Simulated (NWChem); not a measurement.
# triplet C2F4: levels of theory compared

Aim: a comparison of 4 runs (UHF/STO-3G, UHF/3-21G, UB3LYP/6-31G*) of triplet C2F4. 

The results are computed with NWChem 7.3.0.

2 further runs of the same task are left out: 1 that didn't finish, 1 set aside as unsound or not needed.

**What is known from experiment.**

Tetrafluoroethylene, C₂F₄: measured energies and geometry of the free molecule

These values for gaseous C₂F₄ come from reference works. Dissociative photoionization gives 0 K onsets of 13.717 ± 0.007 eV for CF₃⁺ + CF, 13.740 ± 0.01 eV for CF⁺ + CF₃ and 14.16 ± 0.04 eV for CF₂⁺ + CF₂ [1]. The first two channels differ only in which fragment carries the charge, so their separation of 0.023 eV is the difference between the ionization energies of CF and CF₃. The 0 K onset for CF⁺ + CF₂ + F is 17.39 ± 0.06 eV [1]. It lies 3.65 eV above that for CF⁺ + CF₃, which corresponds to the energy needed to remove F from CF₃. Loss of F from excited states, giving C₂F₃⁺, sets in at 15.88 ± 0.03 eV [1]; this onset is better taken as an upper limit to the ground-state reaction energy than as that energy itself.

The first ionization potential is 10.12 eV [2], close to the well-known adiabatic value. A vertical energy calculated at the neutral geometry lies higher, because the C=C bond lengthens on ionization.

The C–F bond length from gas electron diffraction is 1.319 Å [5]. The F–C–F angle is given as 112.4° [4] and as 114° [3]; the latter is an older, rounded value, and the former is preferred.

The compiled formation enthalpies are doubtful. They are −155.5 kcal/mol at 298.15 K and −154.68 kcal/mol at 0 K [7], and −650.6 kJ/mol [6], which is the 298.15 K value in other units and not independent support. All are old and not negative enough: the usual room-temperature value is now about −675 kJ/mol.

Sources

[1] a printed reference work, on dissociative photoionization thermochemistry of fluorinated ethenes
[2] a printed reference work, on ionization potentials of molecular species
[3] a printed reference work, on bond angles and electron pair repulsion in molecules
[4] a printed reference work, on molecular geometry and bond angles from electron pair domains
[5] a printed reference work, on gas-phase molecular structures of organic and organometallic molecules
[6] a printed reference work, on thermochemistry of gases and solids in plasma processing
[7] a printed reference work, on thermochemical properties of small carbon compounds

The runs below aren't set against these values.

### Step 1. Starting point

The species is C2F4 (6 atoms), meant as a triplet with charge 0. As SMILES of the parent species, `FC(F)=C(F)F`. The coordinates come from a PBE0-D4/def2-TZVP relaxation. That shape belongs to the parent species and isn't relaxed for this state.

Bond lengths: F1–C2 1.310 Å, C2–F3 1.310 Å, C2–C4 1.320 Å, C4–F5 1.310 Å, C4–F6 1.310 Å. Angles: F1–C2–F3 113.3°, F1–C2–C4 123.4°, F3–C2–C4 123.4°, C2–C4–F5 123.4°, C2–C4–F6 123.4°, F5–C4–F6 113.3°.

### Step 2. A single-point energy at UHF/STO-3G (run 1)

Input file calc.nw:

```
START calc
TITLE "C2F4 hf"
memory total 2200 mb
GEOMETRY units angstrom noautosym nocenter noautoz
   F     1.169200   -1.134500   -0.708000
   C     0.202500   -0.640200    0.025700
   F    -0.337500   -1.520600    0.832300
   C    -0.188400    0.618800   -0.041100
   F     0.351500    1.499300   -0.847600
   F    -1.155200    1.113100    0.692600
END
BASIS spherical bse
   * library STO-3G
END
SCF
   triplet
   uhf
   thresh 1e-08
   maxiter 80
   print medium
END
TASK scf energy
```

On the command line:

```bash
$ nwchem calc.nw > calc.out
```

Output:

```text
[...]
  functions       =    30
[...]
  wavefunction    = UHF
[...]
         Total SCF energy =   -466.761221147169
      One electron energy =  -1142.781068761484
      Two electron energy =    430.464609138373
 Nuclear repulsion energy =    245.555238475942
                       Sz =      1.0000
                 Sz(Sz+1) =      2.0000
                      S^2 =      2.0150
[...]
```

Wall time 1.5 s (1 thread of Intel Xeon 6975P-C (Granite Rapids), shared host); peak memory 0.097 GiB.

### Step 3. A single-point energy at UHF/3-21G (run 2)

Input file c2f4.nw:

```
start c2f4
title "C2F4"
memory stack 880 mb heap 220 mb global 1100 mb

geometry units angstrom noautosym nocenter noautoz
  F     1.169200   -1.134500   -0.708000
  C     0.202500   -0.640200    0.025700
  F    -0.337500   -1.520600    0.832300
  C    -0.188400    0.618800   -0.041100
  F     0.351500    1.499300   -0.847600
  F    -1.155200    1.113100    0.692600
end

basis spherical bse
  * library 3-21G
end

scf
  triplet
  uhf
  thresh 1e-08
  maxiter 80
  print low
end

task scf energy
```

On the command line:

```bash
$ nwchem c2f4.nw > c2f4.out
```

Output:

```text
[...]
  functions       =    54
[...]
  wavefunction    = UHF
[...]
         Total SCF energy =   -470.706012959020
      One electron energy =  -1142.854209263739
      Two electron energy =    426.592957828777
 Nuclear repulsion energy =    245.555238475942
                       Sz =      1.0000
                 Sz(Sz+1) =      2.0000
                      S^2 =      2.0179
[...]
```

It took 4.2 s on 1 thread of Intel Xeon 6975P-C (Granite Rapids), shared host; peak memory 0.094 GiB.

Run 3 isn't shown in full; the table further down has it.

### Step 4. A single-point energy at UB3LYP/6-31G(d) (Cartesian functions) (run 4)

Input file mymol.nw:

```
start mymol
memory stack 880 mb heap 220 mb global 1100 mb
charge 0

geometry units angstrom noautosym nocenter noautoz
 F      1.169200    -1.134500    -0.708000
 C      0.202500    -0.640200     0.025700
 F     -0.337500    -1.520600     0.832300
 C     -0.188400     0.618800    -0.041100
 F      0.351500     1.499300    -0.847600
 F     -1.155200     1.113100     0.692600
end

basis
 * library 6-31G*
end

dft
 xc b3lyp
 mult 3
 grid fine
 convergence energy 1e-08
 iterations 100
 mulliken
end

task dft
```

On the command line:

```bash
$ nwchem mymol.nw > mymol.out
```

Output:

```text
[...]
          Wavefunction type:  spin polarized.
          No. of atoms     :     6
          No. of electrons :    48
[...]
          Charge           :     0
          Spin multiplicity:     3
[...]
          AO basis - number of functions:    90
[...]
              XC Information
              --------------
                         B3LYP Method XC Potential
                     Hartree-Fock (Exact) Exchange  0.200
                        Slater Exchange Functional  0.800 local
                    Becke 1988 Exchange Functional  0.720 non-local
              Lee-Yang-Parr Correlation Functional  0.810
                  VWN I RPA Correlation Functional  0.190 local
[...]
 d= 0,ls=0.0,diis     1   -475.0740455795 -7.21D+02  2.61D-02  4.50D-01     1.3
[...]
 d= 0,ls=0.0,diis    11   -475.3229184572 -1.22D-09  5.03D-07  1.77D-10    14.4
[...]
         Total DFT energy =     -475.322918457234
      One electron energy =    -1147.309276730734
           Coulomb energy =      479.233435982666
    Exchange-Corr. energy =      -52.802316185109
 Nuclear repulsion energy =      245.555238475942
[...]
      Total Density - Mulliken Population Analysis
     ---------------------------------------------
    Atom       Charge   Shell Charges
 -----------   ------   -------------------------------------------------------
    1 F    9     9.22   1.99  0.95  3.31  0.95  1.94  0.06
    2 C    6     5.57   1.99  0.67  2.04  0.28  0.52  0.07
    3 F    9     9.22   1.99  0.95  3.31  0.95  1.94  0.06
    4 C    6     5.57   1.99  0.67  2.04  0.28  0.52  0.07
    5 F    9     9.22   1.99  0.95  3.31  0.95  1.94  0.06
    6 F    9     9.22   1.99  0.95  3.31  0.95  1.94  0.06
[...]
      <S2> =      2.0053 (Exact =     2.0000)
[...]
```

Run time: 15 s. Hardware: 1 thread of Intel Xeon 6975P-C (Granite Rapids), shared host; peak memory 0.11 GiB.

### Step 5. All runs side by side

```
run                                level  iteration cap  module  energy (Eh)  dipole moment (D)  HOMO energy (eV)   ⟨S²⟩  wall time
  1                           UHF/STO-3G             80     scf  -466.761221               0.00             -4.06  2.015      1.5 s
  2                            UHF/3-21G             80     scf  -470.706013                  –                 –  2.018      4.2 s
  3  UB3LYP/6-31G* (spherical functions)            100     dft  -475.318126               0.00             -1.97  2.005       30 s
  4  UB3LYP/6-31G* (Cartesian functions)            100     dft  -475.322918               0.00             -1.98  2.005       15 s
```

### Step 6. Summary of results

| quantity | value |
| --- | --- |
| run 4: total energy | -475.32292 Eh |
| run 4: dipole moment | 0.00 D |
| run 4: HOMO energy (highest over α and β) | -1.98 eV |
| run 4: ⟨S²⟩ | 2.005 |

What this shows: In run 1 the basis is minimal, so the values are rough. All runs together took 50 s, the longest 30 s.
